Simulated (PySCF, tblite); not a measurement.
# BBr3: geometry, vibrations

What do calculations give for the geometry, vibrations of BBr3 (`BrB(Br)Br`)?

Computed with tblite 0.8.0 and PySCF 2.14.0 and routines of our own; the level stands in each step. Atoms count from 0.

**What is known from experiment.**

The ionisation energies given here for four of the valence orbitals were measured by ultraviolet photoelectron spectroscopy of the gas and are taken from a reference compilation. The first ionisation, from 1a₂′, has an adiabatic energy of 10.51 ± 0.02 eV and a vertical energy of 10.65 ± 0.02 eV [1]. For 3e′ the corresponding values are 11.13 ± 0.03 and 11.36 ± 0.03 eV, for 1a₂″ 12.89 ± 0.04 and 13.18 ± 0.01 eV, and for 2a₁′ 16.63 ± 0.05 and 16.74 ± 0.01 eV [1]. Among these four, the gap between adiabatic and vertical energies is widest for 1a₂″, at 0.29 eV, and narrowest for 2a₁′, at 0.11 eV. Vertical energies correspond to a cation held at the geometry of the neutral molecule, adiabatic ones to a relaxed cation.

Gas electron diffraction gives a B–Br bond length of 1.893 Å, as compiled in a reference work [5]. Another compilation lists 1.87 ± 0.02 Å for the gas [4], an older value that lies slightly below the usual 1.89 Å. The diffraction distance is averaged over vibrations, which makes it longer than the equilibrium distance by several thousandths of an ångström.

Compiled thermochemical data give a standard molar enthalpy of formation of −205.6 kJ/mol for the gas [3]. An older compiled value, −44.6 kcal/mol at 25 °C [2], is less negative by about 19 kJ/mol and is out of line with the modern figure of about −49 kcal/mol. For a calculation that reaches this quantity through atomisation energies, spin–orbit coupling in the free bromine atoms matters more than that difference: leaving it out makes the formation enthalpy too negative by roughly 44 kJ/mol for the three atoms.

Sources

[1] a printed reference work, on ultraviolet photoelectron ionization energies of small molecules
[2] a printed reference work, on standard heats of formation of inorganic compounds
[3] a printed reference work, on standard thermodynamic data of inorganic and organic substances
[4] a printed reference work, on bond lengths and angles of inorganic molecules
[5] a printed reference work, on gas-phase structures of small inorganic molecules

The runs below aren't set against these values.

## 1. The system as given

4 atoms, charge 0, multiplicity 1; geometry from: start built from the parent or by distance geometry.

## 2. Relaxing the molecule with GFN2-xTB

The job: settings as JSON, then the geometry in Å.

```
{"job": {"kind": "relax", "xc": "GFN2-xTB", "basis": "xTB"}, "charge": 0, "multiplicity": 1}
Br     1.939200    -0.374600    -0.223000
B     -0.058000    -0.060900    -0.510200
Br    -0.659100     1.820500    -0.667600
Br    -1.201700    -1.375500     0.483500
```

Launch:

```sh
$ OMP_NUM_THREADS=1 python redox_run.py task.json out
```

The driver reads the jobs from task.json and runs them one after another.

What it wrote:

```text
step      E/eV     max force
  0    -368.63655    2.088
  1    -368.81864    1.838
  2    -369.11962    1.793
  3    -369.20500    0.721
  4    -369.22081    0.595
  5    -369.26552    0.382
  6    -369.27305    0.178
  7    -369.27397    0.056
  8    -369.27410    0.010
```

Step by step:

```
step  energy from step 0 (eV)  largest force (eV/Å)
   0                   0.0000                2.0878
   1                  -0.1821                1.8384
   2                  -0.4831                1.7927
   3                  -0.5684                0.7209
   4                  -0.5843                0.5955
   5                  -0.6290                0.3815
   6                  -0.6365                0.1782
   7                  -0.6374                0.0562
   8                  -0.6375                0.0099
```

Close pairs (by a distance rule), those that changed most:

```
  bond  before (Å)  after (Å)  change (Å)
Br0–B1       2.042      1.878      -0.164
B1–Br3       2.006      1.879      -0.127
B1–Br2       1.981      1.878      -0.103
```

The end geometry stands in the next job.

## 3. Vibrational analysis with GFN2-xTB

The job: settings as JSON, then the geometry in Å.

```
{"job": {"kind": "ir", "xc": "GFN2-xTB", "basis": "xTB"}, "charge": 0, "multiplicity": 1}
Br     1.844417    -0.363942    -0.320887
B      0.005030     0.003388    -0.228923
Br    -0.642785     1.694372    -0.728588
Br    -1.186193    -1.324272     0.361050
```

What it wrote:

```text
mode    cm-1     km/mol
  1     140.1     10.87
  2     140.4     10.85
  3     270.4      0.00
  4     322.4    106.21
  5     741.1     59.06
  6     742.5     59.07
ZPE 14.097  H(298)-E 30.226  G(298)-E -67.163 kJ/mol  S 326.64 J/(mol K)
```

The strongest bands and the atoms that carry them (share of the mass-weighted mode):

```
cm⁻¹  km/mol                         atoms
 140    10.9  Br2 35 %, Br3 32 %, Br0 31 %
 140    10.8  Br0 34 %, Br3 33 %, Br2 30 %
 322   106.2                       B1 96 %
 741    59.1                       B1 93 %
 742    59.1                       B1 93 %
```

## 4. Optimising the geometry at PBE0-D3(BJ)/def2-SVP

The job: settings as JSON, then the geometry in Å.

```
{"job": {"xc": "PBE0", "basis": "def2-SVP", "d3": "d3bj", "grid": 1, "kind": "geom"}, "charge": 0, "multiplicity": 1}
Br     1.844417    -0.363942    -0.320887
B      0.005030     0.003388    -0.228923
Br    -0.642785     1.694372    -0.728588
Br    -1.186193    -1.324272     0.361050
```

What it wrote:

```text
step   0  E = -7745.55030246  max force = 0.010152
step   1  E = -7745.55085716  max force = 0.001842
step   2  E = -7745.55088025  max force = 0.000107
step   3  E = -7745.55088416  max force = 0.000103
optimisation converged
```

Wall time 30 s (1 thread of Intel Xeon Platinum 8259CL at 2.50GHz, shared host).

Along the way:

```
step  energy from step 0 (eV)  largest force component (eV/Å)
   0                   0.0000                          0.5220
   1                  -0.0151                          0.0947
   2                  -0.0157                          0.0055
   3                  -0.0158                          0.0053
```

Close pairs (by a distance rule), those that changed most:

```
  bond  before (Å)  after (Å)  change (Å)
Br0–B1       1.878      1.899      +0.021
B1–Br2       1.878      1.899      +0.021
B1–Br3       1.879      1.899      +0.020
```

The final coordinates are the input of the step that follows.

```
                         at the end point                value
  point group (found at 0.08 Å tolerance)                  D3h
rotational constants (GHz, main isotopes)  1.185, 1.183, 0.592
                        dipole moment (D)                 0.00
```

## 5. Harmonic vibrations (BBr₃): PBE0-D3(BJ)/def2-SVP

The job: settings as JSON, then the geometry in Å.

```
{"job": {"xc": "PBE0", "basis": "def2-SVP", "d3": "d3bj", "grid": 2, "kind": "hessian"}, "charge": 0, "multiplicity": 1}
Br     1.869861    -0.350034    -0.289121
B      0.005099     0.002664    -0.229090
Br    -0.656058     1.705166    -0.749290
Br    -1.197275    -1.347714     0.350813
```

What it wrote:

```text
coarse grid: 27176 points
cycle   1  E = -7745.5273783714  dE = -2.718e+00  |g| = 2.814e-01  |ddm| = 2.429e+00
cycle   2  E = -7745.4912663610  dE =  3.611e-02  |g| = 4.468e-01  |ddm| = 7.572e-01
cycle   3  E = -7745.5505030428  dE = -5.924e-02  |g| = 5.046e-02  |ddm| = 5.048e-01
cycle   4  E = -7745.5508799480  dE = -3.769e-04  |g| = 5.067e-03  |ddm| = 3.411e-02
cycle   5  E = -7745.5508837363  dE = -3.788e-06  |g| = 1.537e-03  |ddm| = 7.490e-03
final grid: 50432 points
cycle   6  E = -7745.5508865737  dE = -1.579e-07  |g| = 1.371e-03  |ddm| = 3.198e-03
cycle   7  E = -7745.5508865346  dE =  3.907e-08  |g| = 1.286e-03  |ddm| = 2.327e-03
cycle   8  E = -7745.5508868120  dE = -2.774e-07  |g| = 3.322e-04  |ddm| = 1.330e-03
cycle   9  E = -7745.5508868423  dE = -3.024e-08  |g| = 1.306e-05  |ddm| = 3.500e-04
cycle  10  E = -7745.5508868423  dE = -4.184e-11  |g| = 6.812e-07  |ddm| = 1.975e-05
converged SCF energy = -7745.5508868423

mode    cm-1
  1     153.3
  2     153.4
  3     288.4
  4     383.3
  5     848.9
  6     849.1
ZPE 16.009  H(298)-E 31.613  G(298)-E -64.796 kJ/mol  S 323.36 J/(mol K)
```

Run time: 2 min. Hardware: 1 thread of Intel Xeon Platinum 8259CL at 2.50GHz, shared host; peak memory 1.6 GiB.

Zero-point energy 16.01 kJ/mol (xTB gave 14.10).

## 6. Outcome

```
                                 quantity                 value
strongest single infrared mode (GFN2-xTB)  322 cm⁻¹, 106 km/mol
             zero-point energy (GFN2-xTB)          3.4 kcal/mol
                              point group                   D3h
     rotational constants (main isotopes)  1.18, 1.18, 0.59 GHz
```

No mode is imaginary among the 6: a minimum at this level. The strongest single mode, at 322 cm⁻¹, moves mainly B1. GFN2-xTB is a fitted tight-binding method: band positions and strengths are rough. Its intensities can rank the bands wrongly. The optimisation took 3 steps and gained 0.016 eV; among the close pairs (by a distance rule), Br0–B1 changed most, from 1.878 to 1.899 Å (PBE0/def2-SVP).
